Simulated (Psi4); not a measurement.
# IF (iodine monofluoride): M06-2X/def2-TZVP (core potential)

What is the energy change on altering one bond length of IF (iodine monofluoride) at M06-2X/def2-TZVP (core potential)? 

The calculation is run with Psi4 1.11.

11 further runs of the same task are left out: 11 that didn't finish.

**What is known from experiment.**

Q: How long is the bond?
A: Microwave spectroscopy gives an equilibrium distance rₑ of 1.9097813 ± 0.0000038 Å, a compiled value [4] that compares directly with the minimum of a calculated potential curve. An older compiled length, 1.906 Å [5], is about 0.004 Å shorter and is best set aside.

Q: How strong is the bond?
A: Reference works give a dissociation energy of 66.2 kcal/mol [6] and an experimental bond energy of 67.0 kcal/mol [7]. The calculated well depth should lie higher than a dissociation energy from the ground vibrational level by the zero-point energy, roughly 0.9 kcal/mol. Leaving out spin-orbit coupling raises the calculated bond energy by a further 7 kcal/mol or so, mainly because the free iodine atom is then not stabilised.

Q: What is the enthalpy of formation?
A: For the gas formed from the elements, compiled values are −94.8 ± 3.8 kJ/mol at 298 K [2] and a standard value of −22.86 kcal/mol [1]; these agree within the stated uncertainty. At 0 K they are −92.9 ± 3.8 kJ/mol [2] and −22.192 ± 0.9 kcal/mol [3], which are nearly identical once converted.

Q: How much energy removes an electron?
A: The compiled first ionization energy is 10.62 eV, from experimental work of 1984 [2]. Spin-orbit splitting of the cation's ²Π ground state lowers the first threshold by roughly 0.3 eV relative to a calculation without it.

Sources

[1] a printed reference work, on standard formation enthalpies of inorganic substances
[2] a printed reference work, on gas-phase ionization energies and ion formation enthalpies
[3] a printed reference work, on enthalpies of formation of small gas molecules
[4] a printed reference work, on nuclear moments and diatomic microwave bond lengths
[5] a printed reference work, on bond force constants and lengths of diatomic molecules
[6] a printed reference work, on thermodynamic properties of gaseous interhalogen compounds
[7] a printed reference work, on polar covalence and bond energies of gaseous halides

This is context; the session makes no direct comparison.

## 1. The molecule

IF has 2 atoms, charge 0, and is taken as a singlet. As SMILES, `FI`. Geometry: the measured bond length.

Bond lengths: F1–I2 1.910 Å.

## 2. A single-point energy at M06-2X/def2-TZVP (core potential)

calc.py

```python
import psi4

psi4.set_memory('1600 MB')
psi4.set_num_threads(1)
psi4.set_output_file('output.dat', False)

geom = psi4.geometry("""
F
I 1 1.909759
units angstrom
symmetry c1
""")

options = {'basis': 'def2-TZVP', 'puream': True, 'e_convergence': 1e-09, 'd_convergence': 1e-08, 'scf_type': 'pk', 'dft_radial_points': 99, 'dft_spherical_points': 590}
psi4.set_options(options)

result = psi4.energy("m06-2x", molecule=geom)
print(f'total energy {result:.8f} hartree = {result * 27.211386:.5f} eV')
for k, v in sorted(psi4.core.scalar_variables().items()):
    print(f'{k:45s} {v:18.10f}')
```

Started as:

```bash
$ python calc.py
```

output.dat:

```text
Psi4 1.11 release

   => Loading Basis Set <=

    Name: DEF2-TZVP
    Role: ORBITAL
    Keyword: BASIS

    !!!  WARNING: ECP capability is in beta. Please check occupations closely.  !!!

         ---------------------------------------------------------
                                   SCF
                              RKS Reference
                        1 Threads,   1525 MiB Core
         ---------------------------------------------------------

  ==> Geometry <==

    Molecular point group: c1
    Full point group: C_inf_v

    Geometry (in Angstrom), charge = 0, multiplicity = 1:

       Center              X                  Y                   Z               Mass
    ------------   -----------------  -----------------  -----------------  -----------------
         F            0.000000000000     0.000000000000    -1.661084178410    18.998403162730
         I            0.000000000000     0.000000000000     0.248674821590   126.904471900000

  Running in c1 symmetry.

  Rotational constants: A = ************  B =      0.27971  C =      0.27971 [cm^-1]
  Rotational constants: A = ************  B =   8385.51795  C =   8385.51795 [MHz]
  Nuclear repulsion =   62.345496159855777

  Charge       = 0
  Multiplicity = 1
  Electrons    = 34
  Nalpha       = 17
  Nbeta        = 17

  ==> Algorithm <==

  SCF Algorithm Type is PK.
  DIIS enabled.
  MOM disabled.
  Fractional occupation disabled.
  Guess Type is SAD.
  Energy threshold   = 1.00e-09
  Density threshold  = 1.00e-08
  Integral threshold = 1.00e-12

  ==> Primary Basis <==

  Basis Set: DEF2-TZVP
    Blend: DEF2-TZVP
    Number of shells: 27
    Number of basis functions: 81
    Number of Cartesian functions: 95
    Spherical Harmonics?: true
    Max angular momentum: 3

  Core potential: DEF2-TZVP
    Number of shells: 4
    Number of ECP primitives: 29
    Number of ECP core electrons: 28
    Max angular momentum: 3

  ==> DFT Potential <==

   => LibXC <=

    Version 7.1.2

   => Composite Functional: M06-2X <=

    Deriv               =              1
    GGA                 =           TRUE
    Meta                =           TRUE

    Exchange Hybrid     =           TRUE
    MP2 Hybrid          =          FALSE

   => Exchange Functionals <=

    1.0000   XC_HYB_MGGA_X_M06_2X

   => Exact (HF) Exchange <=

    0.5400               HF

   => Correlation Functionals <=

    1.0000   XC_MGGA_C_M06_2X

   => LibXC Density Thresholds  <==

    XC_MGGA_C_M06_2X:  1.00E-12
    XC_HYB_MGGA_X_M06_2X:  1.00E-15

   => Molecular Quadrature <=

    Radial Scheme          =       TREUTLER
    Pruning Scheme         =           NONE
    Nuclear Scheme         =       TREUTLER

    Blocking Scheme        =         OCTREE
    BS radius alpha        =              1
    Pruning alpha          =              1
    Radial Points          =             99
    Spherical Points       =            590
    Total Points           =         109173
    Total Blocks           =            888
    Max Points             =            256
    Max Functions          =             80
    Weights Tolerance      =       1.00E-15

  ==> Integral Setup <==

  Using in-core PK algorithm.
   Calculation information:
      Number of atoms:                   2
      Number of AO shells:              27
      Number of primitives:             51
      Number of atomic orbitals:        95
      Number of basis functions:        81

      Integral cutoff                 1.00e-12
      Number of threads:                 1

  Performing in-core PK
  Using 11032362 doubles for integral storage.
  We computed 67994 shell quartets total.
  Whereas there are 71631 unique shell quartets.

  ==> DiskJK: Disk-Based J/K Matrices <==

    J tasked:                  Yes
    K tasked:                  Yes
    wK tasked:                  No
    Memory [MiB]:              608
    Schwarz Cutoff:          1E-12

  Cached 100.0% of DFT collocation blocks in 0.523 [GiB].

  Minimum eigenvalue in the overlap matrix is 5.5809469025E-03.
  Reciprocal condition number of the overlap matrix is 1.4201031973E-03.
    Using symmetric orthogonalization.

  ==> Pre-Iterations <==

  SCF Guess: Superposition of Atomic Densities via on-the-fly atomic UHF (no occupation information).

   -------------------------
    Irrep   Nso     Nmo
   -------------------------
     A         81      81
   -------------------------
    Total      81      81
   -------------------------

  ==> Iterations <==

                        Total Energy        Delta E     RMS |[F,P]|

   @RKS iter SAD:  -394.76905538681001   -3.94769e+02   0.00000e+00
   @RKS iter   1:  -397.35358128837066   -2.58453e+00   7.10634e-03 ADIIS/DIIS
   @RKS iter   2:  -397.40833949605985   -5.47582e-02   4.71347e-03 ADIIS/DIIS
   @RKS iter   3:  -397.43974179103913   -3.14023e-02   9.03255e-04 ADIIS/DIIS
   @RKS iter   4:  -397.44116271514292   -1.42092e-03   2.74148e-04 ADIIS/DIIS
   @RKS iter   5:  -397.44131236555603   -1.49650e-04   3.49906e-05 DIIS
   @RKS iter   6:  -397.44131604830949   -3.68275e-06   1.65359e-05 DIIS
   @RKS iter   7:  -397.44131685384014   -8.05531e-07   3.76748e-06 DIIS
   @RKS iter   8:  -397.44131691852044   -6.46803e-08   4.85266e-07 DIIS
   @RKS iter   9:  -397.44131691966072   -1.14028e-09   4.46117e-08 DIIS
   @RKS iter  10:  -397.44131691967175   -1.10276e-11   1.98324e-08 DIIS
   @RKS iter  11:  -397.44131691967328   -1.53477e-12   2.44786e-09 DIIS
  Energy and wave function converged.

  ==> Post-Iterations <==

   Electrons on quadrature grid:
      Ntotal   =   34.0000009713 ; deviation = 9.713e-07

    Orbital Energies [Eh]
    ---------------------

    Doubly Occupied:

       1A    -25.249568     2A     -7.163818     3A     -5.164320
       4A     -5.143252     5A     -5.143252     6A     -2.132690
       7A     -2.124247     8A     -2.124247     9A     -2.106682
      10A     -2.106682    11A     -1.321256    12A     -0.806841
      13A     -0.544072    14A     -0.537807    15A     -0.537807
      16A     -0.343970    17A     -0.343970

    Virtual:

      18A     -0.086812    19A      0.186982    20A      0.186982
      21A      0.197422    22A      0.232756    23A      0.232756
      24A      0.261766    25A      0.261766    26A      0.304573
      27A      0.356845    28A      0.618218    29A      0.667192
      30A      0.667192    31A      0.873554    32A      0.873555
      33A      0.896310    34A      0.896310    35A      0.898242
      36A      0.898242    37A      0.957562    38A      1.004799
      39A      1.156581    40A      1.156581    41A      1.330705
      42A      1.372849    43A      1.381909    44A      1.381911
      45A      1.397409    46A      1.397409    47A      2.028096
      48A      2.028130    49A      2.171499    50A      2.171499
      51A      2.550820    52A      3.092205    53A      3.092208
      54A      3.109195    55A      3.109195    56A      3.148527
      57A      3.171448    58A      3.171448    59A      3.294291
      60A      3.294291    61A      3.620727    62A      3.789083
      63A      4.218100    64A      6.895624    65A      6.895803
      66A      6.906459    67A      6.906459    68A      6.920568
      69A      6.920568    70A      6.931766    71A      8.277935
      72A      8.278155    73A      8.392761    74A      8.392761
      75A      8.689670    76A     34.410706    77A     34.410706
      78A     34.506202    79A     42.488544    80A     56.804624
      81A    117.440672

    Final Occupation by Irrep:
              A
    DOCC [    17 ]
    NA   [    17 ]
    NB   [    17 ]

  @RKS Final Energy:  -397.44131691967328

   => Energetics <=

    Nuclear Repulsion Energy =             62.3454961598557773
    One-Electron Energy =                -781.0068013313089068
    Two-Electron Energy =                 336.9299604837344759
    DFT Exchange-Correlation Energy =     -15.7099722319546089
    Empirical Dispersion Energy =           0.0000000000000000
    VV10 Nonlocal Energy =                  0.0000000000000000
    Total Energy =                       -397.4413169196732838

Computation Completed

Properties will be evaluated at   0.000000,   0.000000,   0.000000 [a0]

Properties computed using the SCF density matrix

 Multipole Moments:

 ------------------------------------------------------------------------------------
     Multipole            Electronic (a.u.)      Nuclear  (a.u.)        Total (a.u.)
 ------------------------------------------------------------------------------------

 L = 1.  Multiply by 2.5417464519 to convert [e a0] to [Debye]
 Dipole X            :         -0.0000000            0.0000000           -0.0000000
 Dipole Y            :         -0.0000000            0.0000000           -0.0000000
 Dipole Z            :         17.3622500          -16.5027648            0.8594852
 Magnitude           :                                                    0.8594852

 ------------------------------------------------------------------------------------

	total time  =         11 seconds =       0.18 minutes
```

Standard output:

```text
total energy -397.44131692 hartree = -10814.92909 eV
CURRENT ENERGY                                   -397.4413169197
CURRENT REFERENCE ENERGY                         -397.4413169197
DD SOLVATION ENERGY                                 0.0000000000
DFT FUNCTIONAL TOTAL ENERGY                      -397.4413169197
DFT TOTAL ENERGY                                 -397.4413169197
DFT VV10 ENERGY                                     0.0000000000
DFT XC ENERGY                                     -15.7099722320
GRID ELECTRONS ALPHA                               17.0000004857
GRID ELECTRONS BETA                                17.0000004857
GRID ELECTRONS TOTAL                               34.0000009713
NUCLEAR REPULSION ENERGY                           62.3454961599
ONE-ELECTRON ENERGY                              -781.0068013313
PCM POLARIZATION ENERGY                             0.0000000000
PE ENERGY                                           0.0000000000
SCF ITERATION ENERGY                             -397.4413169197
SCF ITERATIONS                                     11.0000000000
SCF TOTAL ENERGY                                 -397.4413169197
TWO-ELECTRON ENERGY                               336.9299604837
XC GRID RADIAL POINTS                              99.0000000000
XC GRID SPHERICAL POINTS                          590.0000000000
XC GRID TOTAL POINTS                           109173.0000000000
```

Wall time 12 s (1 thread of AMD EPYC 7R43 (Zen 3), shared host); peak memory 0.81 GiB.

(Continued in part 2 of 2.)
